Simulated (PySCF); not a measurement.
# InCl (SMILES [Cl][In]) at CCSDT/STO-3G

What is the vertical singlet–triplet gap of InCl at CCSDT/STO-3G? Input form: a Python script.

Program for the calculation: PySCF 2.14.0.

7 further runs of the same task are left out: 7 set aside as unsound or not needed.

**Experimental background.**

These values, all taken from reference works, describe free InCl in the gas phase, not solid indium(I) chloride. In the ¹Σ ground state the bond length is 2.4012 Å [4]. Microwave spectroscopy gives Bₑ = 0.1090580 cm⁻¹ for ¹¹⁵In³⁵Cl in the X ¹Σ⁺ state [3], which corresponds to the same bond length. The harmonic wavenumber ωₑ of that state, from electronic band spectra, is 317.4 cm⁻¹ [3], to be compared with a computed harmonic value. In the excited A ³Π₀⁺ state the bond is shorter and stiffer: band spectra give rₑ = 2.333 Å, Bₑ = 0.1155 cm⁻¹ and ωₑ = 340.3 cm⁻¹ [3].

The dissociation energy D₀ of ¹¹⁵In³⁵Cl is given as 428 kJ/mol [1] and, from thermochemical data with spectroscopic evidence, as 4.44 eV [3], which is the same energy in other units. Another compilation gives 435 kJ/mol for the bond strength [2]. The difference of 7 kJ/mol is smaller than the effect of spin-orbit coupling, which lowers the separated atoms, chiefly indium, more than the molecule. A calculation that omits it overestimates the dissociation energy by roughly 20 kJ/mol (0.2 eV), before any other error.

The first ionisation energy is listed as 9.51 eV, a value that its source marks as less certain [6], while photoelectron spectroscopy gives a vertical value of 9.75 eV [3]. The latter is the one to set beside an energy difference computed at the geometry of the neutral molecule. In the ultraviolet, molecular absorption spectrometry uses a wavelength of 267.2 nm [5].

Microwave spectroscopy gives nuclear quadrupole coupling constants e²Qq of −657 MHz at indium and −13.7 MHz at chlorine [7]. A second compilation lists 657.48 MHz for ¹¹⁵In [8], which matches the microwave result in magnitude but not in sign, and is best read as a magnitude. The chlorine coupling is far weaker than in a free chlorine atom, as expected for a strongly ionic bond.

Sources

[1] a printed reference work, on Group 13 diatomic hydrides and halides
[2] a printed reference work, on melting points, boiling points and bond dissociation energies
[3] a printed reference work, on spectroscopic constants of diatomic indium halides
[4] a printed reference work, on bond properties of heteronuclear diatomic molecules
[5] a printed reference work, on molecular absorption spectrometry of diatomic metal halides
[6] a printed reference work, on gas-phase ionization energies and ion thermochemistry of chlorine compounds
[7] a printed reference work, on nuclear quadrupole coupling in group III compounds
[8] a printed reference work, on nuclear quadrupole resonance data for metal compounds

The runs below aren't set against these values.

## (1) The system as given

The species is InCl (2 atoms), meant as a singlet with charge 0. SMILES: `[Cl][In]`. The shape is that of a PBE0-D4/def2-TZVP optimisation.

Bond lengths: Cl1–In2 2.414 Å.

## (2) A single-point energy at CCSDT/STO-3G

File input.xyz:

```xyz
2
ClIn
Cl     0.000000     0.000000    -0.013930
In     0.000000     0.000000     2.399590
```

File run.py:

```python
from pyscf import gto, cc

molecule = gto.Mole()
molecule.atom = 'input.xyz'
molecule.charge = 0
molecule.max_memory = 1860
molecule.verbose = 4
molecule.basis = 'sto-3g'
molecule.build()

calc0 = molecule.RHF()
calc0.conv_tol = 1e-10
calc0.kernel()
if not calc0.converged:
    calc0 = calc0.newton().run(calc0.mo_coeff, calc0.mo_occ)

mycc = cc.CCSDT(calc0, frozen=23)
mycc.kernel()
energy = mycc.e_tot
print(f'total energy: {energy:.8f} hartree')
```

Command:

```sh
$ OMP_NUM_THREADS=1 python run.py
```

Standard output:

```text
PySCF version 2.14.0

[INPUT] num. atoms = 2
[INPUT] num. electrons = 66
[INPUT] charge = 0
[INPUT] spin (= nelec alpha-beta = 2S) = 0
[INPUT] symmetry False subgroup None
[INPUT] Mole.unit = angstrom
[INPUT] Symbol           X                Y                Z      unit          X                Y                Z       unit  Magmom
[INPUT]  1 Cl     0.000000000000   0.000000000000  -0.013930000000 AA    0.000000000000   0.000000000000  -0.026323884915 Bohr   0.0
[INPUT]  2 In     0.000000000000   0.000000000000   2.399590000000 AA    0.000000000000   0.000000000000   4.534567911245 Bohr   0.0

nuclear repulsion = 182.639719868226
number of shells = 16
number of NR pGTOs = 108
number of NR cGTOs = 36
basis = sto-3g
ecp = {}

******** <class 'pyscf.scf.hf.RHF'> ********
method = RHF
initial guess = minao
damping factor = 0
level_shift factor = 0
DIIS = <class 'pyscf.scf.diis.CDIIS'>
diis_start_cycle = 1
diis_space = 8
diis_damp = 0
SCF conv_tol = 1e-10
SCF conv_tol_grad = None
SCF max_cycles = 50
direct_scf = True
direct_scf_tol = 1e-13
Set gradient conv threshold to 1e-05
Initial guess from minao.
init E= -6121.54303471978
  HOMO = -0.553311407397355  LUMO = -0.243768667493727  gap/eV = 8.42309
cycle= 1 E= -6137.49895795147  delta_E=  -16  |g|= 0.246  |ddm|= 1.49
  HOMO = -0.201669534466481  LUMO = 0.191181696963163  gap/eV = 10.69003
cycle= 2 E= -6137.5182361658  delta_E= -0.0193  |g|= 0.0322  |ddm|= 0.457
  HOMO = -0.198622353490383  LUMO = 0.198939908302025  gap/eV = 10.81822
cycle= 3 E= -6137.51891687713  delta_E= -0.000681  |g|= 0.00764  |ddm|= 0.0896
  HOMO = -0.199632402892408  LUMO = 0.197216560116675  gap/eV = 10.79881
cycle= 4 E= -6137.51897931954  delta_E= -6.24e-05  |g|= 0.002  |ddm|= 0.0299
  HOMO = -0.199370897818982  LUMO = 0.197517844851971  gap/eV = 10.79989
cycle= 5 E= -6137.51898387337  delta_E= -4.55e-06  |g|= 0.000233  |ddm|= 0.00943
  HOMO = -0.19938833442177  LUMO = 0.197506096887704  gap/eV = 10.80005
cycle= 6 E= -6137.5189839344  delta_E= -6.1e-08  |g|= 4.98e-05  |ddm|= 0.00095
  HOMO = -0.199385000388923  LUMO = 0.197509670925584  gap/eV = 10.80005
cycle= 7 E= -6137.5189839378  delta_E= -3.4e-09  |g|= 1.52e-05  |ddm|= 0.00019
  HOMO = -0.199385443707911  LUMO = 0.19750879436297  gap/eV = 10.80004
cycle= 8 E= -6137.51898393813  delta_E= -3.38e-10  |g|= 9.79e-07  |ddm|= 8.04e-05
  HOMO = -0.1993854870606  LUMO = 0.197508817993072  gap/eV = 10.80004
cycle= 9 E= -6137.51898393814  delta_E= -5.46e-12  |g|= 1.85e-07  |ddm|= 3.99e-06
  HOMO = -0.199385506089571  LUMO = 0.197508806588149  gap/eV = 10.80004
Extra cycle  E= -6137.51898393814  delta_E= 1.82e-12  |g|= 7.62e-08  |ddm|= 5.7e-07
converged SCF energy = -6137.51898393814

******** <class 'pyscf.cc.rccsdt.RCCSDT'> ********
RCCSDT nocc = 10, nmo = 13
Allocating only the i<=j<=k part of the T3 amplitude in memory
frozen orbitals 23
max_cycle = 50
conv_tol = 1e-07
conv_tol_normt = 1e-06
diis with the T3 amplitude
diis_space = 6
diis_start_cycle = 0
diis_start_energy_diff = 1e+09
einsum_backend: numpy
_make_eris_incore_RCCSDT
blksize  8    blksize_oovv  4    blksize_oooo  4    blksize_vvvv  1

WARN: A large `blksize` is being used, which may cause large memory consumption
      for storing contraction intermediates. If memory is sufficient, consider using
      `pyscf.cc.rccsdt_highm.RCCSDT` instead.

Approximate memory usage estimate
    T3 memory                46.4 KB
    R3 memory                46.4 KB
    Symmetrized T3 memory    23.2 KB
    ERIs memory               223 KB
    T1-ERIs memory            223 KB
    Intermediates memory      223 KB
    Block workspace          47.2 KB
    T3 einsum buffer         47.2 KB
Total estimated memory        880 KB
Init t2, MP2 energy = -6137.543815070713  E_corr(MP2) -0.024831132576
Init E_corr(RCCSDT) = -0.0248311325761601
cycle =  1  E_corr(RCCSDT) = -0.032123987859  dE = -7.292855282879e-03  norm(d tamps) = 6.41264876e-02
cycle =  2  E_corr(RCCSDT) = -0.036328946429  dE = -4.204958570172e-03  norm(d tamps) = 2.98212169e-02
cycle =  3  E_corr(RCCSDT) = -0.037583196125  dE = -1.254249695868e-03  norm(d tamps) = 1.44076744e-02
cycle =  4  E_corr(RCCSDT) = -0.038870768735  dE = -1.287572609774e-03  norm(d tamps) = 7.98106981e-03
cycle =  5  E_corr(RCCSDT) = -0.038873866761  dE = -3.098025927316e-06  norm(d tamps) = 8.73317833e-04
cycle =  6  E_corr(RCCSDT) = -0.038873316829  dE =  5.499314479004e-07  norm(d tamps) = 4.43701321e-04
cycle =  7  E_corr(RCCSDT) = -0.038881709710  dE = -8.392880883348e-06  norm(d tamps) = 1.02619271e-04
cycle =  8  E_corr(RCCSDT) = -0.038881197054  dE =  5.126564824876e-07  norm(d tamps) = 2.83445405e-05
cycle =  9  E_corr(RCCSDT) = -0.038881405856  dE = -2.088017804838e-07  norm(d tamps) = 1.22804496e-05
cycle = 10  E_corr(RCCSDT) = -0.038881304686  dE =  1.011697174438e-07  norm(d tamps) = 2.44734396e-06
cycle = 11  E_corr(RCCSDT) = -0.038881328572  dE = -2.388600308517e-08  norm(d tamps) = 9.01751477e-07
RCCSDT converged
E(RCCSDT) = -6137.557865266709   E_corr = -0.03888132857179952
E_corr(same-spin) = -0.00254196874997041
E_corr(oppo-spin) = -0.0363393598218291
total energy: -6137.55786527 hartree
```

It took 1.5 s on 1 thread of Arm Neoverse V1, shared host; peak memory 0.12 GiB.

## (3) The triplet

File start.xyz:

```xyz
2

Cl     0.000000     0.000000    -0.013930
In     0.000000     0.000000     2.399590
```

File run.py:

```python
from pyscf import gto, scf, cc

mol = gto.Mole()
mol.atom = 'start.xyz'
mol.spin = 2
mol.max_memory = 1860
mol.verbose = 3
mol.basis = 'sto-3g'
mol.build()

mf = scf.UHF(mol)
mf.conv_tol = 1e-10
mf.kernel()
if not mf.converged:
    mf = mf.newton().run(mf.mo_coeff, mf.mo_occ)

mycc = cc.CCSDT(mf, frozen=23)
mycc.kernel()
etot = mycc.e_tot
print(f'total energy: {etot:.8f} hartree')
```

Command:

```sh
$ OMP_NUM_THREADS=1 python run.py
```

Standard output:

```text
WARN: HOMO -0.243768667493727 >= LUMO -0.553311407397355

converged SCF energy = -6137.4362306314  <S^2> = 2.0016839  2S+1 = 3.0011224
_make_eris_incore_UCCSDT

WARN: A large `blksize_v_aaa` is being used, which may cause large memory consumption
      for storing contraction intermediates. If memory is sufficient, consider using
      `pyscf.cc.uccsdt_highm.UCCSDT` instead.

WARN: A large `blksize_v_aab` is being used, which may cause large memory consumption
      for storing contraction intermediates. If memory is sufficient, consider using
      `pyscf.cc.uccsdt_highm.UCCSDT` instead.

UCCSDT converged
E(UCCSDT) = -6137.449944342793   E_corr = -0.01371371139779567
E_corr(same-spin) = -0.001773186963471
E_corr(oppo-spin) = -0.0119405244343247
total energy: -6137.44994434 hartree
```

It took 2 s on 1 thread of Arm Neoverse V1, shared host; peak memory 0.11 GiB.

## (4) What came out

Level: CCSDT/STO-3G, 23 core orbitals frozen.

| quantity | value |
| --- | --- |
| singlet: total energy | -6137.55787 Eh |
| singlet: dipole moment (Hartree–Fock density) | 3.76 D |
| singlet: HOMO energy (Hartree–Fock orbitals) | -5.43 eV |
| singlet: LUMO energy (Hartree–Fock orbitals) | 5.37 eV |
| singlet: HOMO–LUMO gap (Hartree–Fock orbitals) | 10.80 eV |
| singlet: correlation energy (23 core orbitals frozen) | -38.9 mEh |
| singlet: T1 diagnostic | 0.008 |
| triplet: total energy | -6137.44994 Eh |
| triplet: dipole moment (Hartree–Fock density) | 5.27 D |
| triplet: HOMO energy (Hartree–Fock orbitals) (highest over α and β) | -3.16 eV |
| triplet: LUMO energy (Hartree–Fock orbitals) (lowest over α and β) | 3.21 eV |
| triplet: correlation energy (23 core orbitals frozen) | -13.7 mEh |
| triplet: ⟨S²⟩ of the reference determinant | 2.002 |
| triplet: T1 diagnostic | 0.010 |
| vertical energy of the triplet above the singlet | 2.937 eV |

At this shape the triplet lies 2.94 eV (68 kcal/mol) above the singlet. In a minimal basis such a difference can be off by several eV, whatever the method. Relativity is left out (singlet) although the molecule holds a heavy atom. Relativity is left out (triplet) although the molecule holds a heavy atom.
